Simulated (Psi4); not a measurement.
# One shape, several levels: ClF (chlorine monofluoride)

Aim: a comparison of 4 runs (TPSSh/cc-pVTZ, wB97X-V/cc-pVTZ, OMP2/cc-pVTZ, MP3/cc-pVTZ) of ClF (chlorine monofluoride). 

The results are computed with Psi4 1.11.

1 further run of the same task is left out (set aside as unsound or not needed).

**What is known from experiment.**

These values for the free ClF molecule come from reference works and suit a general check of a calculation better than a fine test.

The equilibrium Cl–F distance is given as $1.63$ Å [4], and a second compilation has $1.6281$ Å [5]. The two agree on rounding, and the equilibrium distance can be set directly beside a computed energy minimum.

For the bond dissociation energy, the compiled values are $61.0$ kcal/mol at 298 K [1], $60.5$ kcal/mol [2] and $60.3$ kcal/mol [3], a span of $0.7$ kcal/mol. A static bond energy computed without spin-orbit coupling lies above the 0 K dissociation energy by roughly 2 kcal/mol, about half of it zero-point energy and half the spin-orbit lowering of the free atoms, while the 298 K enthalpy is itself roughly 1 kcal/mol above the 0 K value.

The formation enthalpies agree less well. At 298 K one compilation gives $-13.5$ kcal/mol [10] and another $-50.3$ kJ/mol [11], or about $-12$ kcal/mol; an old value for 0 K is $-12.12 \pm 0.6$ kcal/mol [9]. The quantity hardly changes between these temperatures, so all three can be compared. Taken with the well-known enthalpies of the free atoms, the 298 K bond energy implies about $-13$ kcal/mol, which favours the more negative figure; the other two are doubtful.

The dipole moment is $0.88$ D [4] or $0.89$ D [6], which tests the magnitude of a computed dipole to about a hundredth of a debye.

The quadrupole coupling constant $eqQ$ of $^{35}$Cl is $-146.0$ MHz [8], and the same magnitude appears unsigned in another compilation [7]. A computed field gradient at chlorine must first be converted with a nuclear quadrupole moment, whose adopted value affects the comparison.

Sources

[1] a printed reference work, on bond dissociation energies of gaseous molecules
[2] a printed reference work, on bond properties of heteronuclear diatomic molecules
[3] a printed reference work, on bond lengths and energies of heteronuclear diatomics
[4] a printed reference work, on bond lengths and dipole moments of small molecules
[5] a printed reference work, on bond force constants and lengths of diatomic molecules
[6] a printed reference work, on preparation and properties of halogen fluorides
[7] a printed reference work, on nuclear quadrupole coupling in diatomic halides
[8] a printed reference work, on nuclear quadrupole coupling constants in molecules
[9] a printed reference work, on enthalpies of formation of small gas molecules
[10] a printed reference work, on thermodynamic properties of gaseous interhalogen compounds
[11] a printed reference work, on standard thermodynamic properties of inorganic substances

The runs below aren't set against these values.

### Step 1. The molecule

ClF: 2 atoms, total charge 0, spin state singlet. SMILES: `FCl`. The F1–Cl2 distance was set to 2.106 Å, away from the relaxed value.

Bond lengths: F1–Cl2 2.106 Å.

### Step 2. Energy and gradient at TPSSh/cc-pVTZ (run 1)

The input, calc.py:

```python
import psi4

psi4.set_memory('1600 MB')
psi4.set_num_threads(1)
psi4.set_output_file('clf.out', False)

molecule = psi4.geometry("""
F
Cl 1 2.1056
symmetry c1
""")

psi4.set_options({
    'basis': 'cc-pVTZ',
    'puream': True,
    'e_convergence': 1e-09,
    'd_convergence': 1e-08,
    'scf_type': 'pk',
    'dft_radial_points': 99,
    'dft_spherical_points': 590,
})

result = psi4.gradient("tpssh", molecule=molecule)
print('gradient / Eh bohr^-1')
print(result.np.round(6))
for k, v in sorted(psi4.core.scalar_variables().items()):
    print(f'{k:45s} {v:18.10f}')
```

On the command line:

```console
python calc.py
```

clf.out:

```text
[...]
  Running in c1 symmetry.
[...]
  Nuclear repulsion =   38.451801497202702
[...]
  Multiplicity = 1
[...]
  Nalpha       = 13
  Nbeta        = 13
[...]
    Number of basis functions: 64
[...]
   @RKS iter   1:  -559.91691210632553   -3.21550e-01   6.06151e-03 ADIIS/DIIS
[...]
   @RKS iter  11:  -559.97519918857222    4.54747e-13   9.13226e-10 DIIS
[...]
  @RKS Final Energy:  -559.97519918857222
   => Energetics <=
    Nuclear Repulsion Energy =             38.4518014972027018
    One-Electron Energy =                -850.6664122411148128
    Two-Electron Energy =                 287.0258991208166321
    DFT Exchange-Correlation Energy =     -34.7864875654766834
    Empirical Dispersion Energy =           0.0000000000000000
    VV10 Nonlocal Energy =                  0.0000000000000000
    Total Energy =                       -559.9751991885722191
[...]
 Multipole Moments:
 ------------------------------------------------------------------------------------
     Multipole            Electronic (a.u.)      Nuclear  (a.u.)        Total (a.u.)
 ------------------------------------------------------------------------------------
 L = 1.  Multiply by 2.5417464519 to convert [e a0] to [Debye]
 Dipole X            :          0.0000000            0.0000000            0.0000000
 Dipole Y            :          0.0000000            0.0000000            0.0000000
 Dipole Z            :          0.0409281            0.6085072            0.6494353
 Magnitude           :                                                    0.6494353
[...]
  -Total Gradient:
     Atom            X                  Y                   Z
    ------   -----------------  -----------------  -----------------
       1        0.000000000000     0.000000000000    -0.080263515436
       2        0.000000000000    -0.000000000000     0.080265600583
[...]
```

Standard output:

```text
gradient / Eh bohr^-1
[[ 0.        0.       -0.080264]
 [ 0.       -0.        0.080266]]
CURRENT ENERGY                                   -559.9751991886
CURRENT REFERENCE ENERGY                         -559.9751991886
DD SOLVATION ENERGY                                 0.0000000000
DFT FUNCTIONAL TOTAL ENERGY                      -559.9751991886
DFT TOTAL ENERGY                                 -559.9751991886
DFT VV10 ENERGY                                     0.0000000000
DFT XC ENERGY                                     -34.7864875655
GRID ELECTRONS ALPHA                               12.9999997689
GRID ELECTRONS BETA                                12.9999997689
GRID ELECTRONS TOTAL                               25.9999995378
NUCLEAR REPULSION ENERGY                           38.4518014972
ONE-ELECTRON ENERGY                              -850.6664122411
PCM POLARIZATION ENERGY                             0.0000000000
PE ENERGY                                           0.0000000000
SCF ITERATION ENERGY                             -559.9751991886
SCF ITERATIONS                                     11.0000000000
SCF TOTAL ENERGY                                 -559.9751991886
TWO-ELECTRON ENERGY                               287.0258991208
XC GRID RADIAL POINTS                              99.0000000000
XC GRID SPHERICAL POINTS                          590.0000000000
XC GRID TOTAL POINTS                           109471.0000000000
```

It took 23 s on 1 thread of Intel Xeon Platinum 8259CL at 2.50GHz (Skylake/Cascade Lake), shared host; peak memory 0.89 GiB.

### Step 3. The energy at wB97X-V/cc-pVTZ (run 2)

The input, input.dat:

```
memory 1600 MB

molecule mol {
  F
  Cl 1 r2

  r2 = 2.1056
  symmetry c1
}

set {
  basis cc-pVTZ
  puream true
  e_convergence 1e-09
  d_convergence 1e-08
  scf_type pk
  dft_radial_points 99
  dft_spherical_points 590
}

E = energy("wb97x-v")
print_variables()
```

On the command line:

```console
psi4 input.dat output.dat -n 1
```

output.dat:

```text
[...]
  Running in c1 symmetry.
[...]
  Nuclear repulsion =   38.451801497202702
[...]
  Multiplicity = 1
[...]
  Nalpha       = 13
  Nbeta        = 13
[...]
    Number of basis functions: 64
[...]
   @RKS iter   1:  -559.81564041479317   -5.33582e-01   4.54737e-03 DIIS/ADIIS
[...]
   @RKS iter  10:  -559.84683592421993   -1.13687e-11   9.75343e-09 DIIS
[...]
  @RKS Final Energy:  -559.84683592421993
   => Energetics <=
    Nuclear Repulsion Energy =             38.4518014972027018
    One-Electron Energy =                -850.5144954355876052
    Two-Electron Energy =                 280.8822913908131795
    DFT Exchange-Correlation Energy =     -28.7771400177868735
    Empirical Dispersion Energy =           0.0000000000000000
    VV10 Nonlocal Energy =                  0.1107066411386500
    Total Energy =                       -559.8468359242199313
[...]
 Multipole Moments:
 ------------------------------------------------------------------------------------
     Multipole            Electronic (a.u.)      Nuclear  (a.u.)        Total (a.u.)
 ------------------------------------------------------------------------------------
 L = 1.  Multiply by 2.5417464519 to convert [e a0] to [Debye]
 Dipole X            :          0.0000000            0.0000000            0.0000000
 Dipole Y            :          0.0000000            0.0000000            0.0000000
 Dipole Z            :          0.1231379            0.6085072            0.7316451
 Magnitude           :                                                    0.7316451
[...]
```

It took 18 s on 1 thread of Intel Xeon Platinum 8259CL at 2.50GHz (Skylake/Cascade Lake), shared host; peak memory 0.64 GiB.

Run 3 isn't shown in full; the table further down has it.

### Step 4. A single-point energy at MP3/cc-pVTZ (run 4)

The input, input.json:

```json
{
  "schema_name": "qcschema_input",
  "schema_version": 1,
  "molecule": {
    "schema_name": "qcschema_molecule",
    "schema_version": 2,
    "symbols": ["F", "Cl"],
    "geometry": [0.0, 0.0, -0.85914509, 0.0, 0.0, 3.11986224],
    "molecular_charge": 0,
    "molecular_multiplicity": 1,
    "fix_symmetry": "c1"
  },
  "driver": "energy",
  "model": {
    "method": "mp3",
    "basis": "cc-pVTZ"
  },
  "keywords": {
    "puream": true,
    "e_convergence": 1e-09,
    "d_convergence": 1e-08,
    "scf_type": "pk",
    "num_frozen_docc": 6,
    "mp_type": "conv"
  }
}
```

On the command line:

```console
psi4 --qcschema input.json -n 1 --memory 1600MB
```

stdout:

```text
[...]
  Running in c1 symmetry.
[...]
  Nuclear repulsion =   38.451801494922101
[...]
  Multiplicity = 1
[...]
  Nalpha       = 13
  Nbeta        = 13
[...]
    Number of basis functions: 64
[...]
   @RHF iter   1:  -558.76674815692002   -6.95590e-01   5.10213e-03 ADIIS/DIIS
[...]
   @RHF iter  11:  -558.81792108562172   -1.59162e-12   2.64418e-09 DIIS
[...]
  @RHF Final Energy:  -558.81792108562172
   => Energetics <=
    Nuclear Repulsion Energy =             38.4518014949221012
    One-Electron Energy =                -850.3697930976222779
    Two-Electron Energy =                 253.1000705170785636
    Total Energy =                       -558.8179210856217196
[...]
 Multipole Moments:
 ------------------------------------------------------------------------------------
     Multipole            Electronic (a.u.)      Nuclear  (a.u.)        Total (a.u.)
 ------------------------------------------------------------------------------------
 L = 1.  Multiply by 2.5417464519 to convert [e a0] to [Debye]
 Dipole X            :         -0.0000000            0.0000000           -0.0000000
 Dipole Y            :          0.0000000            0.0000000            0.0000000
 Dipole Z            :          0.3273074            0.6085072            0.9358146
 Magnitude           :                                                    0.9358146
[...]
	SCS-MP2 Total Energy (a.u.)        :  -559.28867639046973
	SOS-MP2 Total Energy (a.u.)        :  -559.28698555000744
[...]
	SOS-PI-MP2 Total Energy (a.u.)     :  -559.32306743188326
[...]
	MP2 Total Energy (a.u.)            :  -559.29205807139442
[...]
	SCS-MP3 Total Energy (a.u.)        :  -559.29166913286701
[...]
	MP3 Total Energy (a.u.)            :  -559.30402904098355
[...]
```

The result, in JSON:

```text
{
 "driver": "energy",
 "model": {
  "method": "mp3",
  "basis": "cc-pVTZ"
 },
 "success": true,
 "return_result": -559.3040290409836,
 "properties": {
  "calcinfo_nbasis": 64,
  "calcinfo_nmo": 64,
  "calcinfo_nalpha": 13,
  "calcinfo_nbeta": 13,
  "calcinfo_natom": 2,
  "nuclear_repulsion_energy": 38.4518014949221,
  "return_energy": -559.3040290409836,
  "scf_one_electron_energy": -850.3697930976223,
  "scf_two_electron_energy": 253.10007051707856,
  "scf_dipole_moment": [-3.849824810957089e-15, 1.1935919462961097e-15, 0.9358146104622849],
  "scf_total_energy": -558.8179210856217,
  "scf_iterations": 11,
  "mp2_same_spin_correlation_energy": -0.1133181670144436,
  "mp2_opposite_spin_correlation_energy": -0.36081881875826405,
  "mp2_singles_energy": 0.0,
  "mp2_doubles_energy": -0.4741369857727077,
  "mp2_correlation_energy": -0.47413698577270225,
  "mp2_total_energy": -559.2920580713944
 }
}
```

Run time: 6.6 s. Hardware: 1 thread of Intel Xeon Platinum 8259CL at 2.50GHz (Skylake/Cascade Lake), shared host; peak memory 0.43 GiB.

### Step 5. All runs side by side

```
run                                           level      task  frozen core orbitals  energy (Eh)  HOMO energy (eV)  LUMO energy (eV)  HOMO–LUMO gap (eV)  wall time
  1                                   TPSSh/cc-pVTZ  gradient                     0  -559.975199             -9.54             -7.30                2.25       23 s
  2                                 wB97X-V/cc-pVTZ    energy                     0  -559.846836            -12.99             -4.35                8.64       18 s
  3  OMP2/cc-pVTZ (density fitting for correlation)    energy                     6  -559.304931            -14.55             -2.45               12.10      8.1 s
  4                                     MP3/cc-pVTZ    energy                     6  -559.304029            -14.55             -2.45               12.10      6.6 s
```

### Step 6. Summary of results

| quantity | value |
| --- | --- |
| run 4: total energy | -559.30403 Eh |
| run 4: HOMO energy (Hartree–Fock orbitals) | -14.55 eV |
| run 4: LUMO energy (Hartree–Fock orbitals) | -2.45 eV |
| run 4: HOMO–LUMO gap (Hartree–Fock orbitals) | 12.10 eV |
| run 4: correlation energy (6 core orbitals frozen) | -486.1 mEh |

**Reading.** Totals of different functionals can't be ranked against each other. All runs together took 56 s, the longest 23 s.
